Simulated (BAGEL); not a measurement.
# GeH4 (germane) at 6 levels

Aim: a comparison of 6 runs (HF/STO-3G, HF/def2-SVP, HF/def2-SVPD, B3LYP/6-31G*, B3LYP/6-311G**) of GeH4 (germane). 

The results are computed with BAGEL 1.2.2.

2 further runs of the same task are left out: 1 that didn't finish, 1 set aside as unsound or not needed.

**What is known from experiment.**

All the values below are taken from reference works and serve as general checks on a calculation rather than fine tests.

The Ge-H bond length of the tetrahedral molecule is given as 1.5251 Å, from infrared and Raman spectroscopy [2], and as 1.527 Å [1]. The two differ by about 0.002 Å, so either can serve as the reference for a computed geometry.

The fundamentals from vibrational spectroscopy are ν1 (a1) at 2106 cm⁻¹, ν2 (e) at 930.9 cm⁻¹, ν3 (t2) at 2113.6 cm⁻¹ and ν4 (t2) at 819.3 cm⁻¹ [3]. The antisymmetric stretch is also listed at 2114 cm⁻¹ [1]. In these older values the two stretches lie about 8 cm⁻¹ apart; later high-resolution work puts them closer still, within roughly 1 cm⁻¹, so their order is a poor test of a harmonic calculation. Against a static calculation, zero-point motion lengthens the bond by roughly 0.01 Å, and anharmonicity lowers the stretching fundamentals by roughly 80 cm⁻¹ from their harmonic values.

Soft X-ray absorption shows Ge 3p excitation lines at 124.7 and 129.7 eV [4]. These compare with energies of core-excited states, not with ground-state orbital energies.

The ⁷³Ge NMR shift is −283.7 ppm relative to Me4Ge [5], probably measured in the liquid or in solution rather than in the gas, so it is only a rough guide for the free molecule; a computed counterpart needs the shielding of both molecules at the same level of theory.

Two energies call for caution. The proton affinity, for formation of GeH5⁺, is 166.2 kcal/mol from work of 1980 [6]; it is tied to the scale of its time, and the later scale is higher. The first ionisation potential is listed as 11.33 eV [6], an old onset value well above the adiabatic threshold of about 10.5 eV from later photoionisation work, and it is not a sound reference for an adiabatic calculation.

Sources

[1] a printed reference work, on XH stretching frequencies of simple hydrides
[2] a printed reference work, on gas-phase molecular structures, bond lengths and angles
[3] a printed reference work, on vibrational frequencies of small polyatomic molecules
[4] a printed reference work, on synchrotron absorption and photoionization spectroscopy of molecules
[5] a printed reference work, on NMR chemical shifts of germanium, tin and lead
[6] a printed reference work, on gas-phase ion energetics and ionization potentials

This is context; the session makes no direct comparison.

## (1) The system as given

GeH4: 5 atoms, total charge 0, spin state singlet. SMILES: `[GeH4]`. Geometry: relaxed at PBE0-D4/def2-TZVP.

Bond lengths: Ge1–H2 1.534 Å, Ge1–H3 1.534 Å, Ge1–H4 1.534 Å, Ge1–H5 1.534 Å. Angles: H2–Ge1–H3 109.5°, H2–Ge1–H4 109.5°, H2–Ge1–H5 109.5°, H3–Ge1–H4 109.5°, H3–Ge1–H5 109.5°, H4–Ge1–H5 109.5°.

## (2) The energy at HF/STO-3G (run 1)

File calc.json:

```json
{ "bagel": [

{
  "title": "molecule",
  "basis": "sto-3g",
  "df_basis": "qzvpp-jkfit",
  "geometry": [
    { "atom": "Ge", "xyz": [  0.00018897,  0.00018897,  0.00000000 ] },
    { "atom": "H", "xyz": [  2.16959456, -1.42919987,  1.28614760 ] },
    { "atom": "H", "xyz": [ -2.34099272, -0.05669178,  1.70869036 ] },
    { "atom": "H", "xyz": [ -0.62209784, -1.26441575, -2.53336684 ] },
    { "atom": "H", "xyz": [  0.79330703,  2.75030740, -0.46128215 ] }
  ]
},
{
  "title": "hf",
  "df": "false"
},
{
  "title": "print",
  "file": "orbitals.molden",
  "orbitals": "true"
}

]}
```

Launch:

```bash
$ BAGEL_NUM_THREADS=1 BAGEL calc.json > calc.out
```

Standard output:

```text
* using 1 threads per process

  ===============================================================
  ===============================================================

  *** Geometry ***

  { "atom" : "Ge", "xyz" : [      0.000189,      0.000189,      0.000000 ] },
  { "atom" : "H", "xyz" : [      2.169595,     -1.429200,      1.286148 ] },
  { "atom" : "H", "xyz" : [     -2.340993,     -0.056692,      1.708690 ] },
  { "atom" : "H", "xyz" : [     -0.622098,     -1.264416,     -2.533367 ] },
  { "atom" : "H", "xyz" : [      0.793307,      2.750307,     -0.461282 ] },

  Number of auxiliary basis functions:      338

  Since a DF basis is specified, we compute 2- and 3-index integrals:
    o Being stored without compression. Storage requirement is 0.001 GB

  Number of basis functions:       22
  Number of electrons      :       36

    * METHOD: MOLECULE                             0.07

  *** RHF ***

  === Nuclear Repulsion ===
    45.4204242533

      * DIIS with orbital gradients will be used.

  === RHF iteration (sto-3g) ===
      0      -2054.06741447          0.00451407           0.03
      1      -2054.07334563          0.00120774           0.03
      2      -2054.07383014          0.00011330           0.03
      3      -2054.07383453          0.00001343           0.03
      4      -2054.07383459          0.00000091           0.03
      5      -2054.07383459          0.00000012           0.03
      6      -2054.07383459          0.00000003           0.03
      7      -2054.07383459          0.00000000           0.03
    * SCF iteration converged.

    * Permanent dipole moment:
           (   -0.000227,    -0.000212,     0.000067) a.u.

    * METHOD: HF                                   0.30

    * METHOD: PRINT                                0.00

  ===============================================================
```

Wall time 0.5 s (1 thread of Arm Neoverse V1, shared host); peak memory 0.22 GiB.

## (3) A single-point energy at HF/def2-SVP (run 2)

File hf.json:

```json
{ "bagel" : [

{
  "title" : "molecule",
  "basis" : "svp",
  "df_basis" : "qzvpp-jkfit",
  "angstrom" : "true",
  "geometry" : [
    { "atom" : "Ge", "xyz" : [       0.000100,       0.000100,       0.000000 ] },
    { "atom" : "H", "xyz" : [       1.148100,      -0.756300,       0.680600 ] },
    { "atom" : "H", "xyz" : [      -1.238800,      -0.030000,       0.904200 ] },
    { "atom" : "H", "xyz" : [      -0.329200,      -0.669100,      -1.340600 ] },
    { "atom" : "H", "xyz" : [       0.419800,       1.455400,      -0.244100 ] }
  ]
},

{ "title" : "hf", "df" : "false" },

{ "title" : "print", "file" : "orbitals.molden", "orbitals" : "true" }

]}
```

Launch:

```bash
$ BAGEL_NUM_THREADS=1 BAGEL hf.json > hf.out
```

Standard output:

```text
* using 1 threads per process

  ===============================================================
  ===============================================================

  *** Geometry ***

  { "atom" : "Ge", "xyz" : [      0.000189,      0.000189,      0.000000 ] },
  { "atom" : "H", "xyz" : [      2.169595,     -1.429200,      1.286148 ] },
  { "atom" : "H", "xyz" : [     -2.340993,     -0.056692,      1.708690 ] },
  { "atom" : "H", "xyz" : [     -0.622098,     -1.264416,     -2.533367 ] },
  { "atom" : "H", "xyz" : [      0.793307,      2.750307,     -0.461282 ] },

  Number of auxiliary basis functions:      338

  Since a DF basis is specified, we compute 2- and 3-index integrals:
    o Being stored without compression. Storage requirement is 0.007 GB

  Number of basis functions:       52
  Number of electrons      :       36

    * METHOD: MOLECULE                             0.09

  *** RHF ***

  === Nuclear Repulsion ===
    45.4204241998

      * DIIS with orbital gradients will be used.

  === RHF iteration (svp) ===
      0      -2075.59459861          0.01662027           0.15
      1      -2077.33138617          0.01850791           0.15
      2      -2077.39528670          0.00808489           0.15
      3      -2077.41139533          0.00298887           0.15
      4      -2077.41368948          0.00043283           0.15
      5      -2077.41376160          0.00007026           0.15
      6      -2077.41376300          0.00000690           0.15
      7      -2077.41376302          0.00000127           0.15
      8      -2077.41376302          0.00000026           0.14
      9      -2077.41376302          0.00000003           0.14
     10      -2077.41376302          0.00000001           0.14
    * SCF iteration converged.

    * Permanent dipole moment:
           (   -0.000234,    -0.000164,     0.000031) a.u.

    * METHOD: HF                                   1.86

    * METHOD: PRINT                                0.01

  ===============================================================
```

Wall time 2.1 s (1 thread of Arm Neoverse V1, shared host); peak memory 0.081 GiB.

Runs 3 to 5 aren't shown in full; the table further down has their settings and results.

## (4) A single-point energy at B3LYP/6-311G(d,p) (density fitting with qzvpp-jkfit) (run 6)

File calc.json:

```json
{ "bagel" : [

{
  "title" : "molecule",
  "basis" : "6-311gss.json",
  "df_basis" : "qzvpp-jkfit",
  "angstrom" : "true",
  "geometry" : [
    { "atom" : "Ge", "xyz" : [       0.000100,       0.000100,       0.000000 ] },
    { "atom" : "H", "xyz" : [       1.148100,      -0.756300,       0.680600 ] },
    { "atom" : "H", "xyz" : [      -1.238800,      -0.030000,       0.904200 ] },
    { "atom" : "H", "xyz" : [      -0.329200,      -0.669100,      -1.340600 ] },
    { "atom" : "H", "xyz" : [       0.419800,       1.455400,      -0.244100 ] }
  ]
},

{
  "title" : "ks",
  "xc_func" : "b3lyp"
},

{
  "title" : "print",
  "file" : "orbitals.molden",
  "orbitals" : "true"
}

]}
```

The basis set 6-311G** is read from a file made from the Basis Set Exchange's data (not shown).

Launch:

```bash
$ BAGEL_NUM_THREADS=1 BAGEL calc.json > calc.out
```

Standard output:

```text
* using 1 threads per process

  ===============================================================
  ===============================================================

  *** Geometry ***

  { "atom" : "Ge", "xyz" : [      0.000189,      0.000189,      0.000000 ] },
  { "atom" : "H", "xyz" : [      2.169595,     -1.429200,      1.286148 ] },
  { "atom" : "H", "xyz" : [     -2.340993,     -0.056692,      1.708690 ] },
  { "atom" : "H", "xyz" : [     -0.622098,     -1.264416,     -2.533367 ] },
  { "atom" : "H", "xyz" : [      0.793307,      2.750307,     -0.461282 ] },

  Number of auxiliary basis functions:      338

  Since a DF basis is specified, we compute 2- and 3-index integrals:
    o Being stored without compression. Storage requirement is 0.013 GB

  Number of basis functions:       68
  Number of electrons      :       36

    * METHOD: MOLECULE                             0.10

  *** Kohn-Sham DFT ***

    * Removing 6153 points whose weight is below 1.00e-10
    * Grid points: 68377

  === Nuclear Repulsion ===
    45.4204241998

       - DIIS with orbital gradients will be used.

  === KS iteration (b3lyp / 6-311gss.json) ===
      0      -1983.13806513          0.86911713           0.16
      1      -1877.81441917          0.61821066           0.15
      2      -2023.60597125          0.26090050           0.15
[... 11 lines of this table left out ...]
     14      -2079.40435135          0.00000000           0.15
    * SCF iteration converged.

    * Permanent dipole moment:
           (   -0.000183,    -0.000129,     0.000025) a.u.

    * METHOD: KS                                   2.47

    * METHOD: PRINT                                0.01

  ===============================================================
```

Wall time 2.7 s (1 thread of Arm Neoverse V1, shared host); peak memory 0.24 GiB.

## (5) Overview of the runs

```
run                                                                 level  integral approximation      task   energy (Eh)  dipole moment (D)  HOMO energy (eV)  LUMO energy (eV)  wall time
  1                                                             HF/STO-3G                    none    energy  -2054.073835               0.00            -11.22             13.96      0.5 s
  2                                                           HF/def2-SVP                    none    energy  -2077.413763               0.00            -12.87              4.63      2.1 s
  3                                                          HF/def2-SVPD                    none    energy  -2077.414878               0.00            -12.85              1.96      4.5 s
  4  B3LYP/6-31G* (density fitting with qzvpp-jkfit, spherical functions)             qzvpp-jkfit  gradient  -2079.148116               0.00                 –                 –      3.6 s
  5  B3LYP/6-31G* (density fitting with qzvpp-jkfit, Cartesian functions)             qzvpp-jkfit    energy  -2079.153160               0.00             -9.38              1.42      2.1 s
  6                     B3LYP/6-311G** (density fitting with qzvpp-jkfit)             qzvpp-jkfit    energy  -2079.404351               0.00             -9.46              0.76      2.7 s
```

## (6) Summary of results

```
            quantity           value
 run 6: total energy  -2079.40435 Eh
run 6: dipole moment          0.00 D
  run 6: HOMO energy        -9.46 eV
  run 6: LUMO energy         0.76 eV
run 6: HOMO–LUMO gap        10.21 eV
```

**Reading.** Over runs 1, 2, 3, 5, 6 the HOMO–LUMO gap runs from 10.21 eV (B3LYP/6-311G**) to 25.18 eV (HF/STO-3G). The two ends differ in method and basis. In run 1 the basis is minimal, so the values are rough. All runs together took 16 s, the longest 4.5 s.
